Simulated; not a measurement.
# One shape, several levels: SiH3 (silyl radical)

We compute a comparison of 6 runs (UHF/6-31G*, UBLYP/3-21G, UHSE06/3-21G, U-r2SCAN0/6-31G*, UCAM-B3LYP/6-31G*, UCCSDT/6-31G*) of SiH3 (silyl radical). 

The calculation is run with an electronic-structure code.

53 further runs of the same task are left out: 53 set aside as unsound or not needed.

**Experimental background.**

The silyl radical is a pyramid of $C_{3v}$ symmetry with three Si–H bonds and an unpaired electron in a silicon orbital of mixed 3s and 3p character; the values below are compiled ones from reference works. The 3p part of that orbital appears in ESR of the radical isolated in krypton, where the $^{29}\mathrm{Si}$ anisotropic coupling constant $B$ has a magnitude of $24$ G [5]. The isotropic $^{1}\mathrm{H}$ coupling of the matrix-trapped radical is $8.1$ G [6]. In krypton the radical rotates, and the observed $g_\perp = 2.005$ and $g_\parallel = 2.007$ [5] are motional averages, not the principal values of a fixed molecule.

The pyramid inverts through a planar form, and its umbrella mode $\nu_2$ ($A_1$) lies at $727.9\ \mathrm{cm^{-1}}$ in the gas [4]. This is an anharmonic interval in a double-well potential, so a harmonic frequency computed at the pyramidal minimum should lie above it.

For the energy of the bonds, the enthalpy of formation of the gas at $298$ K is given as $205.4 \pm 13$ kJ/mol [1] and as $200.4 \pm 2.5$ kJ/mol [2], which agree within their uncertainties. The $\mathrm{H_2Si{-}H}$ dissociation energy is listed as $268$ kJ/mol [3], which is low against the usual value of about $290$ kJ/mol and is doubtful as a benchmark. Adding an electron to the half-filled orbital releases $1.406$ eV, the electron affinity [3].

Sources

[1] a printed reference work, on heats of formation of free radicals
[2] a printed reference work, on enthalpies of formation of free radicals
[3] a printed reference work, on structure and properties of AH3 type molecules
[4] a printed reference work, on vibrational frequencies of pyramidal XH3 molecules
[5] a printed reference work, on ESR of matrix-isolated Group IV hydride radicals
[6] a printed reference work, on EPR hyperfine couplings of small inorganic radicals

This is context; the session makes no direct comparison.

**1. The molecule**

The species is SiH3 (4 atoms), meant as a doublet with charge 0. As SMILES, `[SiH3]`. The H2–Si1 distance was set to 2.229 Å, away from the relaxed value. At this shape a bond of the SMILES string is far longer than usual.

Bond lengths: Si1–H3 1.486 Å, Si1–H4 1.486 Å. Angles: H3–Si1–H4 111.2°. A long bond or contact: Si1–H2 2.229 Å.

**2. A single-point energy at UHF/6-31G(d) (spherical functions) (run 1)**

File molecule.yaml:

```yaml
crystal:
  periodic: [false, false, false]
  atoms:
    - symbol: Si
      position_ang: [0.161089, -0.373016, -0.808025]
    - symbol: H
      position_ang: [0.559150, 0.665300, 1.123900]
    - symbol: H
      position_ang: [-0.356731, -1.747766, -0.583865]
    - symbol: H
      position_ang: [-0.761581, 0.417134, -1.663985]
basis:
  gaussian:
    orbitals: 6-31G_st_-spherical.json
magnetization:
  spin_polarized: true
  initial_magnetization: 1
hamiltonian:
  xc: hf
accuracy: high
```

The basis set 6-31G* is read from a file made from the Basis Set Exchange's data (not shown).

Launch:

```bash
$ dft run molecule.yaml --threads 1 --pin off --max-ram 3480MiB --events-out events.jsonl --progress --plain --runs-dir runs
```

The log of the run:

```text
Warning: RAYON_NUM_THREADS=1 ignored (pool sized by the plan → 1); use --threads N
Functional definition: HF
  name "HF"
  exchange = exact_x
  correlation = 0
450 factors; integrals over basis functions are off by at most 6.0e-9 eV
mean field evaluation 1: about -7904.8994 eV, gradient 6.4e0 eV
mean field evaluation 2: about -7904.9293 eV, gradient 6.5e0 eV
mean field evaluation 4: about -7905.5320 eV, gradient 7.7e-1 eV
mean field evaluation 8: about -7905.5613 eV, gradient 3.4e-1 eV
mean field evaluation 16: about -7905.6226 eV, gradient 2.8e-2 eV
mean field evaluation 32: about -7905.3945 eV, gradient 2.2e0 eV
mean field evaluation 64: about -7905.5218 eV, gradient 8.6e-8 eV
mean field -7905.62266435 eV, -290.5262742912 hartree, gradient 9.8e-8 eV, S^2 0.944209; 3 other end points of the search recorded, 0 dependent functions left out
reference -7905.62266435 eV, -290.5262742912 hartree; 9, 8 occupied and 15, 16 virtual orbitals, 450 factors
Total energy: -7905.62266435 eV, -290.5262742912 hartree
```

Run time: 0.28 s. Hardware: 1 thread of Arm Neoverse V1, shared host.

**3. A single-point energy at UBLYP/3-21G (run 2)**

File molecule.yaml:

```yaml
crystal:
  periodic: [false, false, false]
  atoms:
    - {symbol: Si, position_ang: [0.161089, -0.373016, -0.808025]}
    - {symbol: H, position_ang: [0.559150, 0.665300, 1.123900]}
    - {symbol: H, position_ang: [-0.356731, -1.747766, -0.583865]}
    - {symbol: H, position_ang: [-0.761581, 0.417134, -1.663985]}
basis:
  gaussian:
    orbitals: 3-21G.json
magnetization:
  spin_polarized: true
  initial_magnetization: 1
hamiltonian:
  xc: {name: BLYP}
accuracy: high
```

The basis set 3-21G is read from a file made from the Basis Set Exchange's data (not shown).

Launch:

```bash
$ dft run molecule.yaml --threads 1 --pin off --max-ram 3480MiB --events-out events.jsonl --progress --plain --runs-dir runs
```

The log of the run:

```text
Warning: RAYON_NUM_THREADS=1 ignored (pool sized by the plan → 1); use --threads N
Functional definition: BLYP
  name "BLYP"
  parameter beta = 0.0042
  parameter a = 0.04918
  parameter b = 0.132
  parameter c = 0.2533
  parameter d = 0.349
  exchange = b88_x(beta = beta)
  correlation = lyp_c(a = a, b = b, c = c, d = d)
373 factors; integrals over basis functions are off by at most 3.6e-9 eV
mean field evaluation 1: about -7880.2899 eV, gradient 5.1e0 eV
mean field evaluation 2: about -7880.4714 eV, gradient 2.7e0 eV
mean field evaluation 4: about -7880.5415 eV, gradient 3.1e-1 eV
mean field evaluation 8: about -7880.5329 eV, gradient 1.2e-2 eV
mean field evaluation 16: about -7880.5329 eV, gradient 2.2e-6 eV
mean field -7880.53290012 eV, -289.6042424625 hartree, gradient 8.7e-8 eV, S^2 0.750717; 0 other end points of the search recorded, 0 dependent functions left out
reference -7880.53294156 eV, -289.6042439854 hartree; 9, 8 occupied and 10, 11 virtual orbitals, 373 factors
Total energy: -7880.53294156 eV, -289.6042439854 hartree
```

Run time: 1.1 s. Hardware: 1 thread of Arm Neoverse V1, shared host; peak memory 0.11 GiB.

Runs 3 to 5 aren't shown in full; the table further down has their settings and results.

**4. A single-point energy at UCCSDT/6-31G(d) (spherical functions) (run 6)**

File input.yaml:

```yaml
crystal:
  periodic: [false, false, false]
  atoms:
    - {symbol: Si, position_ang: [0.161089, -0.373016, -0.808025]}
    - {symbol: H, position_ang: [0.559150, 0.665300, 1.123900]}
    - {symbol: H, position_ang: [-0.356731, -1.747766, -0.583865]}
    - {symbol: H, position_ang: [-0.761581, 0.417134, -1.663985]}
basis:
  gaussian:
    orbitals: 6-31G_st_-spherical.json
magnetization:
  spin_polarized: true
  initial_magnetization: 1
correlation:
  method: ccsdt
  frozen_orbitals: {H: 0, Si: 5}
accuracy: high
scf:
  omitted_lower_state_checks: [cluster_reference, increment]
```

The basis set 6-31G* is read from a file made from the Basis Set Exchange's data (not shown).

Launch:

```bash
$ dft run input.yaml --threads 1 --pin off --max-ram 3480MiB --events-out events.jsonl --progress --plain --runs-dir runs
```

The log of the run (excerpt; [...] marks lines left out):

```text
Warning: RAYON_NUM_THREADS=1 ignored (pool sized by the plan → 1); use --threads N
[... 2 set-up lines as earlier in the session ...]
[...]
450 factors; integrals over basis functions are off by at most 6.0e-9 eV
[...]
mean field -7905.62266435 eV, -290.5262742912 hartree, gradient 9.8e-8 eV, S^2 0.944209; 1 other end points of the search recorded, 0 dependent functions left out
5 core orbitals not correlated: weight in the atoms' cores, before any rotation towards them, 1.000 or more for the frozen orbitals, at most 0.000 for the correlated occupied ones
reference -7905.62266435 eV, -290.5262742912 hartree; 4, 3 occupied and 15, 16 virtual orbitals, 450 factors
second order -1.79962160 eV of doubles, -0.00000000 eV of singles
cycle   1  -2.25495337 eV  change   -4.6e-1 eV  update   7.6e-2
[...]
cycle  28  -2.89073343 eV  change  -4.4e-10 eV  update  4.6e-10
Total energy: -7908.51339778 eV, -290.6325067854 hartree
Checks for a lower state left out: cluster_reference, increment
```

Wall time 1.3 s (1 thread of Arm Neoverse V1, shared host).

**5. Overview of the runs**

| run | level | frozen core orbitals | energy (Eh) | ⟨S²⟩ | wall time |
| --- | --- | --- | --- | --- | --- |
| 1 | UHF/6-31G* (spherical functions) | – | -290.526274 | 0.944 | 0.28 s |
| 2 | UBLYP/3-21G | – | -289.604244 | 0.751 | 1.1 s |
| 3 | UHSE06/3-21G | – | -289.478537 | 0.751 | 1.8 s |
| 4 | U-r2SCAN0/6-31G* (spherical functions) | – | -291.100348 | 0.760 | 4.2 s |
| 5 | UCAM-B3LYP/6-31G* (spherical functions) | – | -291.133130 | 0.763 | 3.3 s |
| 6 | UCCSDT/6-31G* (spherical functions) | 5 | -290.632507 | 0.944 | 1.3 s |

**6. Summary of results**

| quantity | value |
| --- | --- |
| run 6: total energy | -290.63251 Eh |
| run 6: correlation energy (5 core orbitals frozen) | -106.2 mEh |
| run 6: ⟨S²⟩ of the reference determinant | 0.944 |
| run 6: T1 diagnostic | 0.075 |

Totals of different functionals can't be ranked against each other. Spin contamination of the reference: run 1 ⟨S²⟩ = 0.94, run 6 ⟨S²⟩ = 0.94. All runs together took 12 s, the longest 4.2 s.
